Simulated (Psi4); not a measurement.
**One shape, several levels: triplet KBr**

Aim: a comparison of 6 runs (U-wB97M-V/def2-TZVPP, UB2PLYP/def2-TZVPP, UBLYP/def2-TZVPP, UCAM-B3LYP/def2-TZVPP, UPBE/def2-TZVPP, USVWN5/def2-TZVPP) of triplet KBr. 

The results are computed with Psi4 1.11.

4 further runs of the same task are left out: 3 that didn't finish, 1 set aside as unsound or not needed.

**Experimental background.**

Q: How long is the bond?
A: The equilibrium K–Br separation is given as 0.282 nm in a reference work [3]. This applies to the isolated molecule, not to the crystal.

Q: How much energy is needed to break it?
A: Reference works give 3.97 eV [3], 91.5 kcal/mol [4] and 378.7 kJ/mol [2]. The first two agree within rounding, and the third is lower by about 4 kJ/mol, or 0.04 eV. Spin–orbit coupling matters more than this spread: it lowers the ground level of the free bromine atom by about 0.15 eV, so a calculation that omits it gives a dissociation energy too high by about that amount.

Q: How large is the dipole moment?
A: Two compiled magnitudes are 10.63 D [5] and 10.41 D [6]. The second is an older value, and later measurements support the first.

Q: Does the molecule bind an extra electron?
A: Yes. The compiled electron affinity of the neutral molecule is 0.642 ± 0.01 eV [1], so the anion is stable against loss of the electron.

Q: What is known of the field gradient at the bromine nucleus?
A: The quadrupole coupling constant of ⁷⁹Br has a magnitude of 10.244 MHz in a 1955 compilation [7]. Comparing it with a computed field gradient also requires the nuclear quadrupole moment of ⁷⁹Br.

Sources

[1] a printed reference work, on electron affinities of molecules and radicals
[2] a printed reference work, on melting points, boiling points and bond dissociation energies
[3] a printed reference work, on ionic bonding in diatomic molecules
[4] a printed reference work, on polar covalence and bond energies of gaseous halides
[5] a printed reference work, on molecular shape, bond polarity and dipole moments
[6] a printed reference work, on bond lengths and dipole moments of small molecules
[7] a printed reference work, on nuclear quadrupole coupling in diatomic halides

The runs below aren't set against these values.

## Step 1: The structure to begin with

The species is KBr (2 atoms), meant as a triplet with charge 0. SMILES of the parent species: `[K][Br]`. The coordinates come from a PBE0-D4/def2-TZVP relaxation. That shape belongs to the parent species and isn't relaxed for this state.

Bond lengths: K1–Br2 2.848 Å.

## Step 2: A single-point energy at U-wB97M-V/def2-TZVPP (run 1)

Input file brk.xyz:

```xyz
2
BrK
K      1.227000    -0.459700     0.613400
Br    -1.197500     0.399500    -0.609300
```

Input file brk_ase.py:

```python
import numpy as np
from ase.calculators.psi4 import Psi4
from ase.io import read

atoms = read('brk.xyz')
calc = Psi4(atoms=atoms, method='wb97m-v', basis='def2-TZVPP', memory='1600MB', num_threads=1, charge=0, multiplicity=3, label='psi4-calc', reference='uks')
calc.psi4.set_options({'puream': True, 'e_convergence': 1e-09, 'd_convergence': 1e-08, 'scf_type': 'pk', 'dft_radial_points': 99, 'dft_spherical_points': 590, 'maxiter': 200})
atoms.calc = calc

print(f'energy: {atoms.get_potential_energy():.6f} eV')
```

Command:

```
$ python brk_ase.py
```

psi4-calc.dat:

```text
[...]
  Running in c1 symmetry.
[...]
  Nuclear repulsion =  123.558984027660927
[...]
  Multiplicity = 3
[...]
  Nalpha       = 28
  Nbeta        = 26
[...]
    Number of basis functions: 81
[...]
   @UKS iter   1: -3173.59108228164860   -1.51094e+00   1.68932e-02 DIIS/ADIIS
[...]
   @UKS iter  17: -3173.83265530990684   -5.91172e-12   4.21668e-09 DIIS
[...]
   @S^2 Observed:                2.002294517E+00
[...]
    Orbital Energies [Eh]
    ---------------------
    Alpha Occupied:
       1A   -483.580077     2A   -130.166629     3A    -62.884290
       4A    -56.575269     5A    -56.567684     6A    -56.567666
       7A    -13.405475     8A    -10.683342     9A    -10.683245
      10A    -10.682922    11A     -8.967506    12A     -6.760716
      13A     -6.739536    14A     -6.739318    15A     -2.839394
      16A     -2.834169    17A     -2.833946    18A     -2.818223
      19A     -2.818187    20A     -1.506182    21A     -0.958899
      22A     -0.854013    23A     -0.853927    24A     -0.853383
      25A     -0.503705    26A     -0.466338    27A     -0.460261
      28A     -0.135897
    Alpha Virtual:
[...]
  @UKS Final Energy: -3173.83265530990684
   => Energetics <=
    Nuclear Repulsion Energy =            123.5589840276609266
    One-Electron Energy =               -4650.9227668648909457
    Two-Electron Energy =                1452.3213418074024048
    DFT Exchange-Correlation Energy =     -99.0175291457431399
    Empirical Dispersion Energy =           0.0000000000000000
    VV10 Nonlocal Energy =                  0.2273148656639626
    Total Energy =                      -3173.8326553099068406
[...]
 Multipole Moments:
 ------------------------------------------------------------------------------------
     Multipole            Electronic (a.u.)      Nuclear  (a.u.)        Total (a.u.)
 ------------------------------------------------------------------------------------
 L = 1.  Multiply by 2.5417464519 to convert [e a0] to [Debye]
 Dipole X            :         -6.0745531            5.2748856           -0.7996675
 Dipole Y            :          2.1527146           -1.8693264            0.2833882
 Dipole Z            :         -3.0634626            2.6601785           -0.4032842
 Magnitude           :                                                    0.9393695
[...]
```

Standard output:

```text
energy: -86364.385560 eV
```

Run time: 46 s. Hardware: 1 thread of Intel Xeon Platinum 8259CL at 2.50GHz (Skylake/Cascade Lake), shared host; peak memory 0.88 GiB.

## Step 3: A single-point energy at UB2PLYP/def2-TZVPP (density fitting for correlation) (run 2)

Input file calc.inp:

```
memory 1.6 GB

molecule molecule1 {
  0 3
  K
  Br 1 R2

  R2 = 2.848056
  symmetry c1
  no_reorient
  no_com
}

set {
  basis                def2-TZVPP
  reference            uks
  puream               true
  e_convergence        1e-09
  d_convergence        1e-08
  scf_type             pk
  dft_radial_points    99
  dft_spherical_points 590
  num_frozen_docc      14
  maxiter              200
}

E, wfn = energy('b2plyp', return_wfn=True)
```

Command:

```
$ psi4 -i calc.inp -o calc.out -n 1
```

calc.out:

```text
[...]
  Running in c1 symmetry.
[...]
  Nuclear repulsion =  123.558962708440433
[...]
  Multiplicity = 3
[...]
  Nalpha       = 28
  Nbeta        = 26
[...]
    Number of basis functions: 81
[...]
   @UKS iter   1: -3173.11703592693129   -1.57564e+00   1.63333e-02 DIIS/ADIIS
[...]
   @UKS iter  15: -3173.34263995317679   -9.18590e-11   3.49989e-09 DIIS
[...]
   @S^2 Observed:                2.004241457E+00
[...]
    Orbital Energies [Eh]
    ---------------------
    Alpha Occupied:
       1A   -485.931352     2A   -131.354274     3A    -63.682313
       4A    -57.310183     5A    -57.302503     6A    -57.302501
       7A    -13.736397     8A    -10.947860     9A    -10.947781
      10A    -10.947578    11A     -9.245309    12A     -6.993396
      13A     -6.971390    14A     -6.971174    15A     -2.948259
      16A     -2.943002    17A     -2.942869    18A     -2.927045
      19A     -2.927007    20A     -1.532513    21A     -0.948273
      22A     -0.832106    23A     -0.831225    24A     -0.830744
      25A     -0.474003    26A     -0.425535    27A     -0.418895
      28A     -0.110740
    Alpha Virtual:
[...]
  @UKS Final Energy: -3173.34263995317679
   => Energetics <=
    Nuclear Repulsion Energy =            123.5589627084404327
    One-Electron Energy =               -4651.2346974990869057
    Two-Electron Energy =                1413.6296106362308365
    DFT Exchange-Correlation Energy =     -59.2965157987609714
    Empirical Dispersion Energy =           0.0000000000000000
    VV10 Nonlocal Energy =                  0.0000000000000000
    Total Energy =                      -3173.3426399531772404
[...]
 Multipole Moments:
 ------------------------------------------------------------------------------------
     Multipole            Electronic (a.u.)      Nuclear  (a.u.)        Total (a.u.)
 ------------------------------------------------------------------------------------
 L = 1.  Multiply by 2.5417464519 to convert [e a0] to [Debye]
 Dipole X            :         -0.0000008            0.0000000           -0.0000008
 Dipole Y            :          0.0000008            0.0000000            0.0000008
 Dipole Z            :          7.2304281           -6.1963991            1.0340289
 Magnitude           :                                                    1.0340289
[...]
```

Run time: 14 s. Hardware: 1 thread of Intel Xeon Platinum 8259CL at 2.50GHz (Skylake/Cascade Lake), shared host; peak memory 0.52 GiB.

Runs 3 to 4 aren't shown in full; the table further down has their settings and results.

## Step 4: A single-point energy at UPBE/def2-TZVPP (run 5)

Input file brk.in:

```
memory 1600 MB

molecule system {
  0 3
  K      1.227000    -0.459700     0.613400
  Br    -1.197500     0.399500    -0.609300
  symmetry c1
}

set {
  reference uks
  puream true
  e_convergence 1e-09
  d_convergence 1e-06
  scf_type pk
  dft_radial_points 99
  dft_spherical_points 590
  maxiter 150
  level_shift 0.3
  level_shift_cutoff 1e-09
}

E, wfn = energy('pbe/def2-TZVPP', return_wfn=True)
oeprop(wfn, 'WIBERG_LOWDIN_INDICES', 'LOWDIN_CHARGES', 'DIPOLE')
```

Command:

```
$ psi4 -i brk.in -o brk.out -n 1
```

brk.out:

```text
[...]
  Running in c1 symmetry.
[...]
  Nuclear repulsion =  123.558984027660927
[...]
  Multiplicity = 3
[...]
  Nalpha       = 28
  Nbeta        = 26
[...]
    Number of basis functions: 81
[...]
   @UKS iter   1: -3173.06928841406170   -1.19078e+00   1.92502e-02 DIIS/ADIIS/SHIFT
[...]
   @UKS iter  30: -3173.39814156356670   -8.39918e-10   2.14846e-07 DIIS/SHIFT
[...]
   @S^2 Observed:                2.002184080E+00
[...]
    Orbital Energies [Eh]
    ---------------------
    Alpha Occupied:
       1A   -481.085488     2A   -128.811546     3A    -61.889582
       4A    -55.806899     5A    -55.799175     6A    -55.799146
       7A    -12.875453     8A    -10.283591     9A    -10.283489
      10A    -10.283097    11A     -8.485000    12A     -6.368885
      13A     -6.347881    14A     -6.347653    15A     -2.569220
      16A     -2.564060    17A     -2.563816    18A     -2.548119
      19A     -2.548083    20A     -1.281674    21A     -0.770640
      22A     -0.687349    23A     -0.686874    24A     -0.686334
      25A     -0.371854    26A     -0.330300    27A     -0.324465
      28A     -0.084822
    Alpha Virtual:
[...]
  @UKS Final Energy: -3173.39814156356670
   => Energetics <=
    Nuclear Repulsion Energy =            123.5589840276609266
    One-Electron Energy =               -4650.6222050062042399
    Two-Electron Energy =                1477.7666297465100342
    DFT Exchange-Correlation Energy =    -124.1015503315332893
    Empirical Dispersion Energy =           0.0000000000000000
    VV10 Nonlocal Energy =                  0.0000000000000000
    Total Energy =                      -3173.3981415635666963
[...]
 Multipole Moments:
 ------------------------------------------------------------------------------------
     Multipole            Electronic (a.u.)      Nuclear  (a.u.)        Total (a.u.)
 ------------------------------------------------------------------------------------
 L = 1.  Multiply by 2.5417464519 to convert [e a0] to [Debye]
 Dipole X            :         -0.0000399            0.0000000           -0.0000399
 Dipole Y            :          0.0000080            0.0000000            0.0000080
 Dipole Z            :         -7.0504416            6.1963981           -0.8540435
 Magnitude           :                                                    0.8540435
[...]
```

Wall time 26 s (1 thread of Intel Xeon Platinum 8259CL at 2.50GHz (Skylake/Cascade Lake), shared host); peak memory 0.52 GiB.

## Step 5: Energy and forces at USVWN5/def2-TZVPP (run 6)

brk.xyz is that of step 2.

Input file brk.py:

```python
import psi4

psi4.set_memory(1600000000)
psi4.set_num_threads(1)
psi4.set_output_file('run.log', False)

with open('brk.xyz') as f:
    atoms = ''.join(f.readlines()[2:])
geom = psi4.geometry('0 3\n' + atoms + 'symmetry c1\nno_reorient\nno_com')

options = {'basis': 'def2-TZVPP', 'reference': 'uks', 'puream': True, 'e_convergence': 1e-09, 'd_convergence': 1e-06, 'scf_type': 'pk', 'dft_radial_points': 99, 'dft_spherical_points': 590, 'maxiter': 150, 'level_shift': 0.3, 'level_shift_cutoff': 1e-09}
psi4.set_options(options)

e = psi4.gradient("scf", dft_functional={"name": "SVWN5", "x_functionals": {"LDA_X": {}}, "c_functionals": {"LDA_C_VWN": {}}})
print('gradient / Eh bohr^-1')
print(e.np.round(6))
```

Command:

```
$ python brk.py
```

run.log:

```text
[...]
  Running in c1 symmetry.
[...]
  Nuclear repulsion =  123.558984027660927
[...]
  Multiplicity = 3
[...]
  Nalpha       = 28
  Nbeta        = 26
[...]
    Number of basis functions: 81
[...]
   @UKS iter   1: -3168.38987754794380   -1.19017e+00   1.92318e-02 DIIS/ADIIS/SHIFT
[...]
   @UKS iter  28: -3168.72163387635010   -8.48559e-10   2.16115e-07 DIIS/SHIFT
[...]
   @S^2 Observed:                2.001053150E+00
[...]
    Orbital Energies [Eh]
    ---------------------
    Alpha Occupied:
       1A   -480.278675     2A   -128.399298     3A    -61.808078
       4A    -55.787063     5A    -55.779305     6A    -55.779255
       7A    -12.833640     8A    -10.280271     9A    -10.280165
      10A    -10.279817    11A     -8.454100    12A     -6.358578
      13A     -6.337984    14A     -6.337716    15A     -2.580563
      16A     -2.575530    17A     -2.575252    18A     -2.559963
      19A     -2.559927    20A     -1.276171    21A     -0.773801
      22A     -0.688131    23A     -0.687810    24A     -0.687607
      25A     -0.370248    26A     -0.334290    27A     -0.328066
      28A     -0.088513
    Alpha Virtual:
[...]
  @UKS Final Energy: -3168.72163387635010
   => Energetics <=
    Nuclear Repulsion Energy =            123.5589840276609266
    One-Electron Energy =               -4650.2975012575698202
    Two-Electron Energy =                1477.3973980922810370
    DFT Exchange-Correlation Energy =    -119.3805147387217858
    Empirical Dispersion Energy =           0.0000000000000000
    VV10 Nonlocal Energy =                  0.0000000000000000
    Total Energy =                      -3168.7216338763500971
[...]
 Multipole Moments:
 ------------------------------------------------------------------------------------
     Multipole            Electronic (a.u.)      Nuclear  (a.u.)        Total (a.u.)
 ------------------------------------------------------------------------------------
 L = 1.  Multiply by 2.5417464519 to convert [e a0] to [Debye]
 Dipole X            :         34.5613357          -35.1479611           -0.5866253
 Dipole Y            :         -9.7098257            9.9176607            0.2078349
 Dipole Z            :         17.9793226          -18.2753524           -0.2960297
 Magnitude           :                                                    0.6891722
[...]
  -Total Gradient:
     Atom            X                  Y                   Z
    ------   -----------------  -----------------  -----------------
       1       -0.017914578397     0.006348657133    -0.009033413367
       2        0.017873180367    -0.006333986453     0.009012538717
[...]
```

Standard output:

```text
gradient / Eh bohr^-1
[[-0.017915  0.006349 -0.009033]
 [ 0.017873 -0.006334  0.009013]]
```

It took 23 s on 1 thread of Intel Xeon Platinum 8259CL at 2.50GHz (Skylake/Cascade Lake), shared host; peak memory 0.38 GiB.

## Step 6: Overview of the runs

```tsv
run	level	frozen core orbitals	fitting correlation	energy (Eh)	dipole moment (D)	HOMO energy (eV)	⟨S²⟩	wall time
1	U-wB97M-V/def2-TZVPP	0	–	-3173.832655	2.39	-3.70	2.002	46 s
2	UB2PLYP/def2-TZVPP (density fitting for correlation)	14	density fitting	-3173.473717	–	-3.01	2.004	14 s
3	UBLYP/def2-TZVPP	0	–	-3174.029233	2.04	-2.16	2.002	24 s
4	UCAM-B3LYP/def2-TZVPP	0	–	-3174.154646	2.47	-3.36	2.003	16 s
5	UPBE/def2-TZVPP	0	–	-3173.398142	2.17	-2.31	2.002	26 s
6	USVWN5/def2-TZVPP	0	–	-3168.721634	1.75	-2.41	2.001	23 s
```

## Step 7: Outcome

```
                                 quantity           value
                      run 6: total energy  -3168.72163 Eh
                     run 6: dipole moment          1.75 D
run 6: HOMO energy (highest over α and β)        -2.41 eV
                              run 6: ⟨S²⟩           2.001
          run 6: largest force on an atom      1.082 eV/Å
```

In words: Over runs 1, 3, 4, 5, 6 the dipole moment (its size) runs from 1.75 D (USVWN5/def2-TZVPP) to 2.47 D (UCAM-B3LYP/def2-TZVPP). Totals of different functionals can't be ranked against each other. All runs together took 2.5 min, the longest 46 s.
